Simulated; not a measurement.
# CF₂: up Jacob's ladder to CCSD(T)

How much do the methods differ for CF₂? The plan is to run it at one geometry with functionals of several rungs and with coupled cluster. The yardstick is the atomisation energy at the CCSD(T) limit.

Program: an electronic-structure code, Gaussian basis. Level of theory: functionals in def2-TZVPP, the program's frozen cores in correlated methods. These are calculated values, not measurements.

Plan: LDA (SPW92), PBE-D4, revPBE-D4, BLYP-D4, r2SCAN-D4, B97M-V, PBE0-D4, B3LYP-D4, r2SCANh-D4, r2SCAN0-D4, HSE06-D4, BHLYP-D4, CAM-B3LYP-D4, LC-ωPBE, ωB97X-V, ωB97M-V, B2PLYP, PBE-QIDH; CCSD(T)/def2-SVP; CCSD(T)/def2-TZVPP; CCSD(T)/def2-QZVPP; extrapolation to the limit; RPA on PBE.

## Step 1: The geometry

All runs share one geometry, relaxed beforehand with PBE0-D4 in a triple-zeta def2 set.

SMILES `F[C]F`, 3 atoms, charge 0, spin multiplicity 1.

Atoms are counted from 1 here; the program's logs count them from 0.

Bond lengths: F1–C2 1.296 Å, C2–F3 1.296 Å. Angles: F1–C2–F3 104.7°.

Coordinates:

```
atom    x (Å)    y (Å)    z (Å)
  F1   0.3163   0.9714   0.2816
  C2   0.3823  -0.3185   0.1751
  F3  -0.6986  -0.6529  -0.4568
```

## Step 2: LDA

This LDA is Slater exchange with PW92 correlation.

Input file in.yaml:

```yaml
crystal:
  periodic: [false, false, false]
  atoms:
    - {symbol: F, position_ang: [0.316329, 0.971416, 0.281613]}
    - {symbol: C, position_ang: [0.382310, -0.318501, 0.175141]}
    - {symbol: F, position_ang: [-0.698640, -0.652915, -0.456754]}
basis:
  gaussian: {orbitals: def2-TZVPP}
hamiltonian: {xc: lda}
output: {orbitals: {seedname: orbitals}}
```

The run is started by

```bash
$ dft run in.yaml --threads 2 --pin off --events-out ev --progress --plain --max-ram 32768MiB --backend cpu
```

The runs that follow: PBE-D4 (GGA); revPBE-D4 (GGA); BLYP-D4 (GGA); r2SCAN-D4 (meta-GGA); B97M-V (meta-GGA); PBE0-D4 (hybrid); B3LYP-D4 (hybrid); r2SCANh-D4 (hybrid); r2SCAN0-D4 (hybrid); HSE06-D4 (hybrid); BHLYP-D4 (hybrid); CAM-B3LYP-D4 (range-separated); LC-ωPBE (range-separated); ωB97X-V (range-separated); ωB97M-V (range-separated); B2PLYP (double hybrid); PBE-QIDH (double hybrid); CCSD(T) in def2-SVP; CCSD(T) in def2-TZVPP; CCSD(T) in def2-QZVPP; RPA on PBE orbitals.

Q: Predict the results of all the runs planned. Wanted: atomisation energy, CCSD(T)/CBS; farthest beyond LDA; mean size of error, GGA; mean size of error, meta-GGA; mean size of error, hybrid; mean size of error, range-separated; mean size of error, double hybrid; gap, smallest and largest; T1 diagnostic.

**Answer**, as computed:

```
                               quantity                                      value
        atomisation energy, CCSD(T)/CBS                              1077.8 kJ/mol
  functionals within 5.4 kJ/mol (0.5 %)                                    PBE0-D4
                    farthest beyond LDA                    BHLYP-D4 (-97.8 kJ/mol)
                mean size of error, GGA                                46.4 kJ/mol
           mean size of error, meta-GGA                                 6.5 kJ/mol
             mean size of error, hybrid                                30.9 kJ/mol
    mean size of error, range-separated                                12.8 kJ/mol
      mean size of error, double hybrid                                14.6 kJ/mol
              gap, smallest and largest  3.43 eV (LDA (SPW92)), 12.15 eV (LC-ωPBE)
                          T1 diagnostic                                     0.0172
triples share of the correlation energy                                      3.4 %
```

**Reading.** LDA overbinds by 280.9 kJ/mol (26 %). PBE-D4 misses by +81.3 kJ/mol. Double hybrids carry the basis error of their MP2 part in triple zeta, and no dispersion term here, so their miss is partly the set-up's. Taken by rung, meta-GGA functionals do best (6.5 kJ/mol on average) and GGA ones worst beyond LDA (46.4 kJ/mol). RPA and LDA stand outside this count. The reference freezes the cores and leaves out relativity and excitations past (T), so misses under about 5.4 kJ/mol can't be ranked. Hartree-Fock recovers 61 % of the binding; the rest is correlation. CCSD(T) in def2-SVP is off by -62.2 kJ/mol, more than most functionals: a good method in a small basis is no reference. Orbital gaps span 3.4 to 12.1 eV; exact exchange widens them. The restricted reference is unstable towards a spin-broken one.

**Sources of the measured values.**

Difluorocarbene is a bent triatomic molecule with a singlet ground state, X ¹A₁. The values below are for the gas and come from reference works.

The rotational constants of the ground vibrational level are A₀ = 2.947 cm⁻¹, B₀ = 0.417 cm⁻¹ and C₀ = 0.365 cm⁻¹ [6], which make the molecule a nearly prolate asymmetric top. The F–C–F angle is 104.9° in the r₀ structure [6], an effective geometry that includes zero-point motion. The electric dipole moment is given as 0.47 D [4] and 0.46 D [5].

The enthalpy of formation from the elements, derived from a photoionization onset, is −199.7 ± 5.6 kJ/mol at 0 K and −199.2 ± 5.6 kJ/mol at 298 K [1]. Another compiled value at 298 K is −194.1 ± 9.2 kJ/mol [3], which agrees within the uncertainties. An old value for 0 K, −43.6 ± 1.5 kcal/mol [2], or about −180 kJ/mol, is less negative than later work indicates, and its stated uncertainty should not be relied on. In a comparison made through atomization energies, the zero-point energy of CF₂, roughly 18 kJ/mol, has to be subtracted from the static binding energy; it is larger than any of these uncertainties.

The electron affinity is listed as 0.165 ± 0.01 eV [8]. This is an older value, and later work gives about 0.18 eV.

In fluorocarbon plasmas, CF₂ has been detected by laser-induced fluorescence with excitation at 226 nm in the A ¹B₁ ← X ¹A₁ system [7]. That wavelength pumps a high vibronic band. It is neither the absorption maximum nor the band origin, which lies near 270 nm, and so is not a vertical or adiabatic excitation energy.

Sources

[1] a printed reference work, on dissociative photoionization thermochemistry of fluorinated ethenes
[2] a printed reference work, on enthalpies of formation of small gas molecules
[3] a printed reference work, on heats of formation of free radicals
[4] a printed reference work, on electric dipole moments of small molecules
[5] a printed reference work, on gas-phase electric dipole moments of small molecules
[6] a printed reference work, on rotational constants and geometry of small molecules
[7] a printed reference work, on laser-induced fluorescence detection of plasma species
[8] a printed reference work, on electron affinities of molecules and radicals

Cost: 22 of the runs behind this (inputs of 3 atoms) took 0.35 to 17 s of wall time each (median 0.98 s), on 2 threads of AMD EPYC 7R13, plus one NVIDIA H100 GPU for one of the runs. Among them: revPBE-D4/def2-TZVPP single point, 0.55 s on 2 threads; BHLYP-D4/def2-TZVPP single point, 0.66 s on 2 threads; LC-wPBE/def2-TZVPP single point, 0.86 s on 2 threads; r2SCAN0-D4/def2-TZVPP single point, 1.1 s on 2 threads; B97M-V/def2-TZVPP single point, 1.5 s on 2 threads; CCSD(T)/def2-QZVPP single point, 17 s on one NVIDIA H100 GPU, with 2 threads. The times give a sense of scale, and aren't a controlled comparison. The hosts and some GPUs were shared with other jobs. The program was a development build.
